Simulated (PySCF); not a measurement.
# GeH3Cl (chlorogermane) at CCSD(T)/def2-TZVP

Aim: the energy change on altering one bond length of GeH3Cl (chlorogermane) at CCSD(T)/def2-TZVP, from 2 runs. 

The results are computed with PySCF 2.14.0.

2 further runs of the same task are left out: 2 set aside as unsound or not needed.

**Experimental background.**

The values here refer to the free GeH₃Cl molecule, a symmetric top of C₃ᵥ symmetry, and all are compiled values from reference works. The Ge–Cl bond length is 2.150 Å, from infrared and microwave spectroscopy of the gas [3]. The total electric dipole moment in the gas phase is 2.13 ± 0.02 D [2].

Vibrational spectroscopy of the gas gives all six fundamentals, three of species a₁ and three doubly degenerate ones of species e. The Ge–H stretches lie at 2121 cm⁻¹ (ν₁, a₁) and 2129.1 cm⁻¹ (ν₄, e) [1]. The GeH₃ deformations follow at 848 cm⁻¹ (ν₂, a₁) and 874.7 cm⁻¹ (ν₅, e), and the GeH₃ rock at 603.9 cm⁻¹ (ν₆, e) [1]. The lowest fundamental, mainly the Ge–Cl stretch, is at 423 cm⁻¹ (ν₃, a₁) [1]. The two Ge–H stretches are thus only about 8 cm⁻¹ apart, with the degenerate one higher, while the two deformations differ by about 27 cm⁻¹ in the same order.

These are observed fundamentals, and anharmonicity places the two Ge–H stretches some tens of cm⁻¹ below the corresponding harmonic frequencies, with much smaller effects expected for the Ge–Cl stretch. The compiled values suit a general check of a calculation better than a fine test.

Sources

[1] a printed reference work, on vibrational frequencies of small polyatomic molecules
[2] a printed reference work, on gas-phase electric dipole moments of inorganic molecules
[3] a printed reference work, on gas-phase molecular structures, bond lengths and angles

This is context; the session makes no direct comparison.

## (1) The system as given

GeH3Cl has 5 atoms, charge 0, and is taken as a singlet. SMILES: `[Cl][GeH3]`. Geometry: relaxed at PBE0-D4/def2-TZVP.

Bond lengths: Cl1–Ge2 2.155 Å, Ge2–H3 1.532 Å, Ge2–H4 1.532 Å, Ge2–H5 1.532 Å. Angles: Cl1–Ge2–H3 107.1°, Cl1–Ge2–H4 107.1°, Cl1–Ge2–H5 107.1°, H3–Ge2–H4 111.7°, H3–Ge2–H5 111.7°, H4–Ge2–H5 111.7°.

## (2) A single-point energy at CCSD(T)/def2-TZVP

Contents of run.py:

```python
from pyscf import gto, scf, cc

molecule = gto.M(
    atom='''
Cl  -1.875800  -0.025100   0.641300
Ge   0.161800  -0.013900  -0.060600
H    0.160400   0.656200  -1.438100
H    0.619000  -1.473700  -0.140600
H    0.984500   0.782900   0.956700
''',
    max_memory=1860,
    verbose=4,
    basis='def2-tzvp',
    spin=0,
)

calc0 = scf.RHF(molecule)
calc0.conv_tol = 1e-10
calc0.kernel()
if not calc0.converged:
    calc0 = calc0.newton().run(calc0.mo_coeff, calc0.mo_occ)

mycc = cc.CCSD(calc0, frozen=14)
mycc.kernel()
e_t = mycc.ccsd_t()
etot = mycc.e_tot + e_t
print(f'total energy: {etot:.8f} hartree')
```

Run with:

```sh
$ OMP_NUM_THREADS=1 python run.py
```

What it wrote:

```text
PySCF version 2.14.0

[INPUT] num. atoms = 5
[INPUT] num. electrons = 52
[INPUT] charge = 0
[INPUT] spin (= nelec alpha-beta = 2S) = 0
[INPUT] symmetry False subgroup None
[INPUT] Mole.unit = angstrom
[INPUT] Symbol           X                Y                Z      unit          X                Y                Z       unit  Magmom
[INPUT]  1 Cl    -1.875800000000  -0.025100000000   0.641300000000 AA   -3.544748264459  -0.047432125727   1.211881363684 Bohr   0.0
[INPUT]  2 Ge     0.161800000000  -0.013900000000  -0.060600000000 AA    0.305757686955  -0.026267193131  -0.114517403149 Bohr   0.0
[INPUT]  3 H      0.160400000000   0.656200000000  -1.438100000000 AA    0.303112070380   1.240038282940  -2.717615139737 Bohr   0.0
[INPUT]  4 H      0.619000000000  -1.473700000000  -0.140600000000 AA    1.169740471106  -2.784889389772  -0.265695493114 Bohr   0.0
[INPUT]  5 H      0.984500000000   0.782900000000   0.956700000000 AA    1.860435369634   1.479466582922   1.807900983371 Bohr   0.0

nuclear repulsion = 176.393822004282
number of shells = 41
number of NR pGTOs = 187
number of NR cGTOs = 103
basis = def2-tzvp
ecp = {}

******** <class 'pyscf.scf.hf.RHF'> ********
method = RHF
initial guess = minao
damping factor = 0
level_shift factor = 0
DIIS = <class 'pyscf.scf.diis.CDIIS'>
diis_start_cycle = 1
diis_space = 8
diis_damp = 0
SCF conv_tol = 1e-10
SCF conv_tol_grad = None
SCF max_cycles = 50
direct_scf = True
direct_scf_tol = 1e-13
Set gradient conv threshold to 1e-05
Initial guess from minao.
init E= -2535.88842173522
  HOMO = -0.361848158985118  LUMO = 0.0523872247752273  gap/eV = 11.27192
cycle= 1 E= -2536.61955606954  delta_E= -0.731  |g|= 0.429  |ddm|= 1.56
  HOMO = -0.423459085033486  LUMO = 0.0841866090491559  gap/eV = 13.81374
cycle= 2 E= -2536.6529203573  delta_E= -0.0334  |g|=  0.3  |ddm|= 0.426
  HOMO = -0.440493639778881  LUMO = 0.105474040760706  gap/eV = 14.85654
cycle= 3 E= -2536.66188673653  delta_E= -0.00897  |g|= 0.0313  |ddm|= 0.139
  HOMO = -0.443841764105797  LUMO = 0.11345465025975  gap/eV = 15.16481
cycle= 4 E= -2536.66231148425  delta_E= -0.000425  |g|= 0.0115  |ddm|= 0.0457
  HOMO = -0.442738938387989  LUMO = 0.11325809347736  gap/eV = 15.12945
cycle= 5 E= -2536.6623560552  delta_E= -4.46e-05  |g|= 0.0025  |ddm|= 0.0125
  HOMO = -0.442959692059949  LUMO = 0.113069552955091  gap/eV = 15.13033
cycle= 6 E= -2536.66235896064  delta_E= -2.91e-06  |g|= 0.000708  |ddm|= 0.00322
  HOMO = -0.443017017247205  LUMO = 0.11305468498199  gap/eV = 15.13148
cycle= 7 E= -2536.66235939135  delta_E= -4.31e-07  |g|= 0.000185  |ddm|= 0.00132
  HOMO = -0.443032774962349  LUMO = 0.113069906156103  gap/eV = 15.13232
cycle= 8 E= -2536.66235942269  delta_E= -3.13e-08  |g|= 2.96e-05  |ddm|= 0.0004
  HOMO = -0.443033620414231  LUMO = 0.113070181446806  gap/eV = 15.13236
cycle= 9 E= -2536.6623594233  delta_E= -6.04e-10  |g|= 6.64e-06  |ddm|= 5.61e-05
  HOMO = -0.443035154195961  LUMO = 0.113070026173212  gap/eV = 15.13239
cycle= 10 E= -2536.66235942332  delta_E= -1.91e-11  |g|= 1.67e-06  |ddm|= 1.21e-05
  HOMO = -0.443034752111292  LUMO = 0.11307013543939  gap/eV = 15.13238
Extra cycle  E= -2536.66235942331  delta_E= 1.82e-12  |g|= 6.68e-07  |ddm|= 2.57e-06
converged SCF energy = -2536.66235942331

******** <class 'pyscf.cc.ccsd.CCSD'> ********
CC2 = 0
CCSD nocc = 12, nmo = 89
frozen orbitals 14
max_cycle = 50
direct = 0
conv_tol = 1e-07
conv_tol_normt = 1e-05
diis_space = 6
diis_start_cycle = 0
diis_start_energy_diff = 1e+09
Init t2, MP2 energy = -2537.10245584191  E_corr(MP2) -0.440096418600432
Init E_corr(CCSD) = -0.440096418600591
cycle = 1  E_corr(CCSD) = -0.454916608618702  dE = -0.01482019  norm(t1,t2) = 0.0546903
cycle = 2  E_corr(CCSD) = -0.468419989629976  dE = -0.013503381  norm(t1,t2) = 0.0162461
cycle = 3  E_corr(CCSD) = -0.469527694885667  dE = -0.00110770526  norm(t1,t2) = 0.00694639
cycle = 4  E_corr(CCSD) = -0.471031195741201  dE = -0.00150350086  norm(t1,t2) = 0.00247913
cycle = 5  E_corr(CCSD) = -0.470912338968067  dE = 0.000118856773  norm(t1,t2) = 0.000576946
cycle = 6  E_corr(CCSD) = -0.470881630172659  dE = 3.07087954e-05  norm(t1,t2) = 0.000139566
cycle = 7  E_corr(CCSD) = -0.470888125951809  dE = -6.49577915e-06  norm(t1,t2) = 4.8898e-05
cycle = 8  E_corr(CCSD) = -0.470889846977283  dE = -1.72102547e-06  norm(t1,t2) = 1.27764e-05
cycle = 9  E_corr(CCSD) = -0.47088925144264  dE = 5.95534643e-07  norm(t1,t2) = 4.79068e-06
cycle = 10  E_corr(CCSD) = -0.470889355866912  dE = -1.04424271e-07  norm(t1,t2) = 1.84436e-06
cycle = 11  E_corr(CCSD) = -0.470889331084644  dE = 2.47822679e-08  norm(t1,t2) = 3.88059e-07
CCSD converged
E(CCSD) = -2537.133248754398  E_corr = -0.4708893310846438
CCSD(T) correction = -0.0168693335633296
total energy: -2537.15011809 hartree
```

Wall time 35 s (1 thread of Intel Xeon at 2.70GHz, shared host); peak memory 0.59 GiB.

## (3) The distorted shape at the same level

Contents of input.xyz:

```xyz
5

Cl    -2.863033    -0.981253    -0.579451
Ge    -0.825433    -0.970053    -1.281351
H     -0.826833    -0.299953    -2.658851
H     -0.368233    -2.429853    -1.361351
H      0.984500     0.782900     0.956700
```

Contents of job.py:

```python
from pyscf import gto, cc

mol = gto.Mole()
mol.atom = 'input.xyz'
mol.charge = 0
mol.basis = 'def2-tzvp'
mol.max_memory = 1860
mol.verbose = 3
mol.spin = 0
mol.build()

mf = mol.RHF()
mf.conv_tol = 1e-10
mf.kernel()
if not mf.converged:
    mf = mf.newton().run(mf.mo_coeff, mf.mo_occ)

mycc = cc.CCSD(mf, frozen=14)
mycc.kernel()
e_t = mycc.ccsd_t()
e_tot = mycc.e_tot + e_t
print('Final energy', e_tot)
```

Run with:

```sh
$ OMP_NUM_THREADS=1 python job.py
```

What it wrote:

```text
converged SCF energy = -2536.46717233415
E(CCSD) = -2536.989040152023  E_corr = -0.521867817873354
CCSD(T) correction = -0.0314857540376487
Final energy -2537.0205259060604
```

Run time: 45 s. Hardware: 1 thread of Intel Xeon at 2.70GHz, shared host; peak memory 0.6 GiB.

## (4) Summary of results

Level: CCSD(T)/def2-TZVP, 14 core orbitals frozen.

| quantity | value |
| --- | --- |
| first shape: total energy | -2537.15012 Eh |
| first shape: dipole moment (Hartree–Fock density) | 2.15 D |
| first shape: HOMO energy (Hartree–Fock orbitals) | -12.06 eV |
| first shape: LUMO energy (Hartree–Fock orbitals) | 3.08 eV |
| first shape: HOMO–LUMO gap (Hartree–Fock orbitals) | 15.13 eV |
| first shape: correlation energy (14 core orbitals frozen) | -487.8 mEh |
| first shape: (T) correction | -16.87 mEh |
| first shape: T1 diagnostic | 0.010 |
| distorted shape: total energy | -2537.02053 Eh |
| distorted shape: dipole moment (Hartree–Fock density) | 3.55 D |
| distorted shape: HOMO energy (Hartree–Fock orbitals) | -8.20 eV |
| distorted shape: LUMO energy (Hartree–Fock orbitals) | -1.62 eV |
| distorted shape: HOMO–LUMO gap (Hartree–Fock orbitals) | 6.58 eV |
| distorted shape: correlation energy (14 core orbitals frozen) | -553.4 mEh |
| distorted shape: (T) correction | -31.49 mEh |
| distorted shape: T1 diagnostic | 0.038 |
| energy change with the Ge2–H5 bond stretched from 1.532 to 3.370 Å | 3.526 eV |

In words: One bond (distorted shape) is far stretched, which a spin-restricted single reference describes badly; perturbation theory on it can break down and give far too much correlation. With the Ge2–H5 bond stretched from 1.532 to 3.370 Å the energy rises by 3.53 eV (81 kcal/mol). The first shape isn't relaxed at this level, so the change isn't measured from a minimum. A restricted reference can't describe the breaking bond well at this length. Mulliken charges (first shape) of the mean-field density run from -0.40 on Cl1 to +0.40 on Ge2. The triples (first shape) make up 3.5 % of the correlation energy. The T1 diagnostic (distorted shape) of 0.038 is above the customary mark for such species, so a single reference may not serve. The triples (distorted shape) make up 5.7 % of the correlation energy.
